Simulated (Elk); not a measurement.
# Fe (bcc type): the cost of one run

Method: DFT PBE, with the methods named in each step, in Elk 11.2.3 with local patches.

## (1) Starting point

The structure is cubic, space group Im-3m (No. 229). The conventional cell has a = 2.833 Å, b = 2.833 Å, c = 2.833 Å, α = 90.00°, β = 90.00°, γ = 90.00°. Fe (site symmetry m-3m) has 8 Fe at 2.45 Å as nearest neighbours.

Structure file:

```cif
data_structure
_symmetry_space_group_name_H-M 'P 1'
_symmetry_Int_Tables_number 1
_cell_length_a 2.8326
_cell_length_b 2.8326
_cell_length_c 2.8326
_cell_angle_alpha 90.000
_cell_angle_beta 90.000
_cell_angle_gamma 90.000
_cell_volume 22.73
loop_
_atom_site_label
_atom_site_type_symbol
_atom_site_fract_x
_atom_site_fract_y
_atom_site_fract_z
_atom_site_occupancy
Fe1 Fe 0.00000 0.00000 0.00000 1
Fe2 Fe 0.50000 0.50000 0.50000 1
```

Elk's input and logs are in atomic units (hartree, bohr).

Atoms are numbered in the order of the input: Fe1, Fe2.

## (2) Ground state, Elk

Contents of elk.in:

```
tasks
  0
  10

xctype
  20

rgkmax
  7.0

gmaxvr
  12.0

lmaxapw
  8

lmaxo
  6

lmaxi
  3

nrmtscf
  1.5

nempty
  12

epspot
  1e-06

epsengy
  1e-05

maxscl
  120

lradstp
  4

swidth
  0.003

reducebf
  0.5

spinpol
  .true.

sppath
  './'

avec
  5.35286068681 0.00000000000 0.00000000000
  0.00000000000 5.35286068681 0.00000000000
  0.00000000000 0.00000000000 5.35286068681

atoms
  1
  'Fe.in'
  2
  0.000000000000 0.000000000000 0.000000000000   0.000 0.000 -0.500
  0.500000000000 0.500000000000 0.500000000000   0.000 0.000 -0.500

ngridk
  9 9 9

wplot
  150 100 1
  -0.45 0.75
```

Elk's species files are used as shipped, but for the radius rmt:

```
Fe.in: 0.392232E-06    2.2000    41.3132    500    : rminsp, rmt, rmaxsp, nrmt
```

The run is started by

```console
> OMP_NUM_THREADS=1 elk
```

Q: Estimate wall time and peak memory on 1 thread of Arm Neoverse V1, shared host.

About 55 s, with a peak of 0.07 GiB.
